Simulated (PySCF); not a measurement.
# C₄H₁₂Si: fields and orbitals

Aim: take C₄H₁₂Si and analyse its density (charges, bond critical points, surface potential), see where an electron leaves and enters and measure its response to a uniform field.

Method: levels as typed in each script, gas phase, geometry from GFN2-xTB; program: PySCF 2.14.0.

## 1. Where the work starts

17 atoms, charge 0, spin multiplicity 1.

Bond lengths: C1–Si2 1.909 Å, C1–H6 1.086 Å, C1–H7 1.087 Å, C1–H8 1.084 Å, Si2–C3 1.909 Å, Si2–C4 1.909 Å, Si2–C5 1.909 Å, C3–H9 1.087 Å, C3–H10 1.086 Å, C3–H11 1.084 Å, C4–H12 1.086 Å, C4–H13 1.083 Å, C4–H14 1.084 Å, C5–H15 1.086 Å, C5–H16 1.086 Å, C5–H17 1.087 Å. Angles: Si2–C1–H6 111.4°, Si2–C1–H7 111.3°, Si2–C1–H8 111.5°, H6–C1–H7 106.3°, H6–C1–H8 107.5°, H7–C1–H8 108.6°, C1–Si2–C3 109.6°, C1–Si2–C4 109.4°, C1–Si2–C5 109.5°, C3–Si2–C4 109.5°, C3–Si2–C5 109.4°, C4–Si2–C5 109.5°, Si2–C3–H9 111.3°, Si2–C3–H10 111.3°, Si2–C3–H11 111.5°, H9–C3–H10 107.3°, H9–C3–H11 107.6°, H10–C3–H11 107.5° and more.

As a file:

```xyz
17

C    -1.35477   -0.06826    1.34270
Si    0.00039   -0.00017   -0.00003
C     0.16478   -1.71167   -0.82942
C     1.66431    0.48182    0.80235
C    -0.47248    1.29962   -1.31617
H    -2.31510   -0.35235    0.92144
H    -1.12209   -0.81078    2.10170
H    -1.48252    0.89357    1.82677
H    -0.76536   -2.01214   -1.30401
H     0.42143   -2.47933   -0.10469
H     0.93645   -1.71107   -1.59118
H     2.46264    0.51817    0.06632
H     1.95967   -0.23011    1.56311
H     1.61004    1.45704    1.27326
H    -0.58568    2.28587   -0.87570
H    -1.42388    1.06124   -1.78350
H     0.28803    1.37316   -2.08990
```

## 2. Density, bond paths and surface potential (B3LYP/def2-svpd)

Contents of input.py:

```python
import numpy as np
from pyscf import gto, scf, dft
from pyscf.scf import atom_ks, atom_hf
from scipy.linalg import block_diag

def solve(mol, dm0=None, hcore=None):
    mf = (dft.UKS if mol.spin else dft.RKS)(mol, xc='b3lyp')
    mf.grids.level = 3
    mf = mf.density_fit(auxbasis='def2-universal-jkfit')
    mf.conv_tol, mf.max_cycle = 1e-8, 80
    if hcore is not None:
        mf.get_hcore = lambda *args: hcore
    mf.kernel(dm0)
    if not mf.converged:
        mf = mf.newton().run(mf.mo_coeff, mf.mo_occ, max_cycle=30)
    assert mf.converged, 'SCF not converged'
    return mf

mol = gto.M(atom='''
C     -1.35477    -0.06826     1.34270
Si     0.00039    -0.00017    -0.00003
C      0.16478    -1.71167    -0.82942
C      1.66431     0.48182     0.80235
C     -0.47248     1.29962    -1.31617
H     -2.31510    -0.35235     0.92144
H     -1.12209    -0.81078     2.10170
H     -1.48252     0.89357     1.82677
H     -0.76536    -2.01214    -1.30401
H      0.42143    -2.47933    -0.10469
H      0.93645    -1.71107    -1.59118
H      2.46264     0.51817     0.06632
H      1.95967    -0.23011     1.56311
H      1.61004     1.45704     1.27326
H     -0.58568     2.28587    -0.87570
H     -1.42388     1.06124    -1.78350
H      0.28803     1.37316    -2.08990
''', basis='def2-svpd', charge=0, spin=0, verbose=4)
mf = solve(mol)
mf.analyze()
# spherically averaged free atoms, for the promolecule
atm = atom_ks.get_atm_nrks(mol, xc='b3lyp')
pro = block_diag(*[(atm[a[0]][2] * atm[a[0]][3]) @ atm[a[0]][2].T for a in mol._atom])
np.savez('result.npz', e=mf.e_tot, c=mf.mo_coeff, occ=mf.mo_occ, eps=mf.mo_energy, pro=pro, dip=mf.dip_moment(verbose=0), s2=mf.spin_square()[0])
```

On the command line:

```sh
$ OMP_NUM_THREADS=1 python input.py
```

## 4. Removing and adding an electron (B3LYP/def2-svpd)

input.py, as its differences from that of step 2:

```diff
@@ -38,3 +38,12 @@
 mf = solve(mol)
-mf.analyze()
+out = dict(e0=mf.e_tot, dm0=mf.make_rdm1(), c=mf.mo_coeff, occ=mf.mo_occ, eps=mf.mo_energy)
+for name, dq, spin in [('cation', 1, 1)]:
+    ion = mol.copy().set(charge=mol.charge + dq, spin=spin).build()
+    mi = solve(ion)
+    if spin and dq > 0 and mol.nao < 130:
+        c, _, stable, _ = mi.stability(return_status=True)
+        if not stable:
+            mi = solve(ion, mi.make_rdm1(c, mi.mo_occ))
+    print(name, 'vertical energy change / eV', (mi.e_tot - mf.e_tot) * 27.211386)
+    out.update({'e_' + name: mi.e_tot, 'dm_' + name: mi.make_rdm1(), 's2_' + name: mi.spin_square()[0], 'eps_' + name: mi.mo_energy, 'occ_' + name: mi.mo_occ})
 # spherically averaged free atoms, for the promolecule
@@ -42,2 +51,2 @@
 pro = block_diag(*[(atm[a[0]][2] * atm[a[0]][3]) @ atm[a[0]][2].T for a in mol._atom])
-np.savez('result.npz', e=mf.e_tot, c=mf.mo_coeff, occ=mf.mo_occ, eps=mf.mo_energy, pro=pro, dip=mf.dip_moment(verbose=0), s2=mf.spin_square()[0])
+np.savez('result.npz', pro=pro, **out)
```

## 5. Response to an electric field (B3LYP/def2-svpd)

input.py, as its differences from that of step 4:

```diff
@@ -37,13 +37,10 @@
 ''', basis='def2-svpd', charge=0, spin=0, verbose=4)
+field = np.array([0.004, 0.0, 0.0])  # atomic units
+mol.set_common_orig(mol.atom_charges() @ mol.atom_coords() / mol.atom_charges().sum())
 mf = solve(mol)
-out = dict(e0=mf.e_tot, dm0=mf.make_rdm1(), c=mf.mo_coeff, occ=mf.mo_occ, eps=mf.mo_energy)
-for name, dq, spin in [('cation', 1, 1)]:
-    ion = mol.copy().set(charge=mol.charge + dq, spin=spin).build()
-    mi = solve(ion)
-    if spin and dq > 0 and mol.nao < 130:
-        c, _, stable, _ = mi.stability(return_status=True)
-        if not stable:
-            mi = solve(ion, mi.make_rdm1(c, mi.mo_occ))
-    print(name, 'vertical energy change / eV', (mi.e_tot - mf.e_tot) * 27.211386)
-    out.update({'e_' + name: mi.e_tot, 'dm_' + name: mi.make_rdm1(), 's2_' + name: mi.spin_square()[0], 'eps_' + name: mi.mo_energy, 'occ_' + name: mi.mo_occ})
+out = dict(dm0=mf.make_rdm1(), d0=mf.dip_moment(unit='AU'), e0=mf.e_tot)
+for name, sign in (('p', 1), ('m', -1)):
+    h = mf.get_hcore() + sign * np.einsum('x,xij->ij', field, mol.intor('int1e_r'))
+    mi = solve(mol, mf.make_rdm1(), h)
+    out.update({'dm' + name: mi.make_rdm1(), 'd' + name: mi.dip_moment(unit='AU'), 'e' + name: mi.e_tot})
 # spherically averaged free atoms, for the promolecule
```

(Steps that only read results are left out.)

**Question.** What will these runs give? Wanted: dipole moment; HOMO, LUMO; polarisability along the field.

**Answer**, as computed:

```
                                        quantity           value
                 dipole moment (B3LYP/def2-svpd)          0.01 D
                    HOMO, LUMO (B3LYP/def2-svpd)  -8.12, 0.25 eV
polarisability along the field (B3LYP/def2-svpd)      77.6 bohr³
```

At B3LYP/def2-svpd: The highest Hirshfeld charge is on Si2 (+0.43 e), the lowest on C1, C3, C4 and C5 (−0.20 e). The geometry was not optimised at these levels.

**Sources of the measured values.**

Tetramethylsilane, $\mathrm{Si(CH_3)_4}$: measured properties of the free molecule

Gas electron diffraction gives an Si–C bond length of $1.875\ \text{Å}$ [3], a compiled value. The compiled C–H bond dissociation enthalpy, for loss of H to form $\mathrm{(CH_3)_3SiCH_2}$, is $415.1 \pm 4.2\ \mathrm{kJ\,mol^{-1}}$ at $298\ \mathrm{K}$ [1]. Zero-point energy lowers it by some $30$–$40\ \mathrm{kJ\,mol^{-1}}$ relative to a difference of bare electronic energies, far more than the quoted uncertainty.

Photoelectron spectroscopy of the gas places the Si 2p level at a binding energy of $105.8\ \mathrm{eV}$ [4]. The geminal H–H coupling within a methyl group, from $^1\mathrm{H}$ NMR, is $^2J = -14.1\ \mathrm{Hz}$ [5]; it was probably measured in the liquid rather than the gas and, since the protons are equivalent, likely derived from an H–D coupling.

Photoionisation gives an appearance energy of $13.81 \pm 0.02\ \mathrm{eV}$ for $\mathrm{CH_5Si^+}$ formed with $\mathrm{C_2H_4}$ and $\mathrm{CH_3}$, approximately corrected for hot bands [2]. Because this fragmentation requires rearrangement, the figure is best treated as an upper limit to the reaction enthalpy.

Compiled activation energies for hydrogen abstraction come from Arrhenius fits to gas kinetics, and are not barrier heights on the potential surface. They are $7.2\ \mathrm{kcal\,mol^{-1}}$ for attack by $\mathrm{CF_3}$ and $11.4\ \mathrm{kcal\,mol^{-1}}$ for $\mathrm{C_2H_5}$ [6]. The value for $\mathrm{CH_3}$, $11.0\ \mathrm{kcal\,mol^{-1}}$, is an older determination, and others in the same compilation are lower, near $10\ \mathrm{kcal\,mol^{-1}}$ [6]; it is therefore doubtful.

Sources

[1] a printed reference work, on bond dissociation energies of polyatomic molecules
[2] a printed reference work, on ionization and appearance potentials of silicon compounds
[3] a printed reference work, on gas-phase molecular structures of organic and organometallic molecules
[4] a printed reference work, on core-level binding energies from photoelectron spectroscopy
[5] a printed reference work, on proton NMR spin systems and coupling constants
[6] a printed reference work, on gas-phase hydrogen abstraction by radicals from silanes

Run times: 3 timed runs behind this (inputs of 17 atoms) took 25 to 93 s of wall time each, on one thread of Intel Xeon Platinum 8259CL (Skylake/Cascade Lake). The hosts were shared with other jobs.
